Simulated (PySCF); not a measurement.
# As2 (SMILES [As]#[As]) at CCSD(T)/def2-TZVPPD

What is the energy change on altering one bond length of As2 at CCSD(T)/def2-TZVPPD? 

The results are computed with PySCF 2.14.0.

5 further runs of the same task are left out: 5 set aside as unsound or not needed. Runs told in other sessions of the task aren't counted.

**Experimental background.**

The values describe the free arsenic dimer and come from reference works. For the ground state, X ¹Σg⁺, the compiled equilibrium bond length is 2.103 Å [1] and the compiled harmonic frequency ωe is 429.6 cm⁻¹ [1]. Both refer to the minimum of the potential curve, so a computed bond length and harmonic frequency can be set directly beside them.

The dissociation energy is given as 3.96 eV [1], 91 kcal/mol [3] and 91.6 kcal/mol [4], the last being an old compiled value. The three agree to within 1 kcal/mol, but reference works often draw on the same measurements, so this need not be independent confirmation. The energy is that of breaking the whole triple bond, and the separated atoms have to be computed in their spin-polarised quartet ground state.

The first ionisation potential is compiled as 9.69 eV [2]. It is a difference in total energy between cation and molecule, not an orbital energy.

The enthalpy of formation of the gas from the elements is listed as 53.30 kcal/mol at 0 K [5] and 53.1 kcal/mol at 298.15 K [5]. These are old values and later evaluations are lower, so neither is a sound benchmark. The comparison would also test the description of solid arsenic, the reference state, as much as that of the molecule.

Sources

[1] a printed reference work, on molecular orbitals and spectroscopic parameters of dimers
[2] a printed reference work, on ionic radii, ionisation potentials and electron affinities
[3] a printed reference work, on polar covalent bond energies of small molecules
[4] a printed reference work, on covalent bond energies and electronegativity of elements
[5] a printed reference work, on standard thermochemical data for arsenic and barium compounds

The runs below aren't set against these values.

## Step 1: The molecule

As2 has 2 atoms, charge 0, and is taken as a singlet. As SMILES, `[As]#[As]`. The shape comes from GFN2-xTB, which is rough for such elements, and wasn't checked as a minimum.

Bond lengths: As1–As2 2.094 Å.

## Step 2: A single-point energy at CCSD(T)/def2-TZVPPD

The input, geometry.xyz:

```xyz
2

As     0.000000     0.000000     0.000000
As     0.000000     0.000000     2.093970
```

The input, run.py:

```python
# As2
from pyscf import gto, cc

molecule = gto.Mole()
molecule.atom = 'geometry.xyz'
molecule.max_memory = 1860
molecule.basis = 'def2-tzvppd'
molecule.verbose = 3
molecule.build()

mf = molecule.RHF()
mf.conv_tol = 1e-10
mf.kernel()
if not mf.converged:
    mf = mf.newton().run(mf.mo_coeff, mf.mo_occ)

mycc = cc.CCSD(mf, frozen=18)
mycc.kernel()
e_t = mycc.ccsd_t()
e_tot = mycc.e_tot + e_t
print('E(%s) = %.9f' % ('CCSD(T)', e_tot))
```

Command:

```bash
$ OMP_NUM_THREADS=1 python run.py
```

Output:

```text
converged SCF energy = -4468.4088753766
E(CCSD) = -4468.914791034952  E_corr = -0.5059156583511224
CCSD(T) correction = -0.027547649119928
E(CCSD(T)) = -4468.942338684
```

Wall time 74 s (1 thread of Arm Neoverse V2, shared host); peak memory 0.71 GiB.

## Step 3: The distorted shape

The input, run.py:

```python
from pyscf import gto, cc

mol = gto.Mole()
mol.atom = 'As 0.000000 0.000000 -0.628230; As 0.000000 0.000000 2.093970'
mol.basis = 'def2-tzvppd'
mol.verbose = 3
mol.charge = 0
mol.max_memory = 1860
mol.build()

hf = mol.RHF()
hf.conv_tol = 1e-10
hf.kernel()
if not hf.converged:
    hf = hf.newton().run(hf.mo_coeff, hf.mo_occ)

mycc = cc.CCSD(hf, frozen=18)
mycc.kernel()
e_t = mycc.ccsd_t()
etot = mycc.e_tot + e_t
print('E = %.10f Eh' % etot)
```

Command:

```bash
$ OMP_NUM_THREADS=1 python run.py
```

Output:

```text
converged SCF energy = -4468.27521585153
E(CCSD) = -4468.822937878499  E_corr = -0.5477220269671751
CCSD(T) correction = -0.044465201873452
E = -4468.8674030804 Eh
```

Run time: 80 s. Hardware: 1 thread of Arm Neoverse V2, shared host; peak memory 0.71 GiB.

## Step 4: Summary of results

Level: CCSD(T)/def2-TZVPPD, 18 core orbitals frozen.

| quantity | value |
| --- | --- |
| first shape: total energy | -4468.94234 Eh |
| first shape: dipole moment (Hartree–Fock density) | 0.00 D |
| first shape: HOMO energy (Hartree–Fock orbitals) | -9.28 eV |
| first shape: LUMO energy (Hartree–Fock orbitals) | 0.20 eV |
| first shape: HOMO–LUMO gap (Hartree–Fock orbitals) | 9.48 eV |
| first shape: correlation energy (18 core orbitals frozen) | -533.5 mEh |
| first shape: (T) correction | -27.55 mEh |
| first shape: T1 diagnostic | 0.012 |
| distorted shape: total energy | -4468.86740 Eh |
| distorted shape: dipole moment (Hartree–Fock density) | 0.00 D |
| distorted shape: HOMO energy (Hartree–Fock orbitals) | -7.80 eV |
| distorted shape: LUMO energy (Hartree–Fock orbitals) | -1.30 eV |
| distorted shape: HOMO–LUMO gap (Hartree–Fock orbitals) | 6.50 eV |
| distorted shape: correlation energy (18 core orbitals frozen) | -592.2 mEh |
| distorted shape: (T) correction | -44.47 mEh |
| distorted shape: T1 diagnostic | 0.019 |
| energy change with the As1–As2 bond stretched from 2.094 to 2.722 Å | 2.039 eV |

**Reading.** With the As1–As2 bond stretched from 2.094 to 2.722 Å the energy rises by 2.04 eV (197 kJ/mol). The first shape isn't relaxed at this level, so the change isn't measured from a minimum. The triples (first shape) make up 5.2 % of the correlation energy. The triples (distorted shape) make up 7.5 % of the correlation energy.
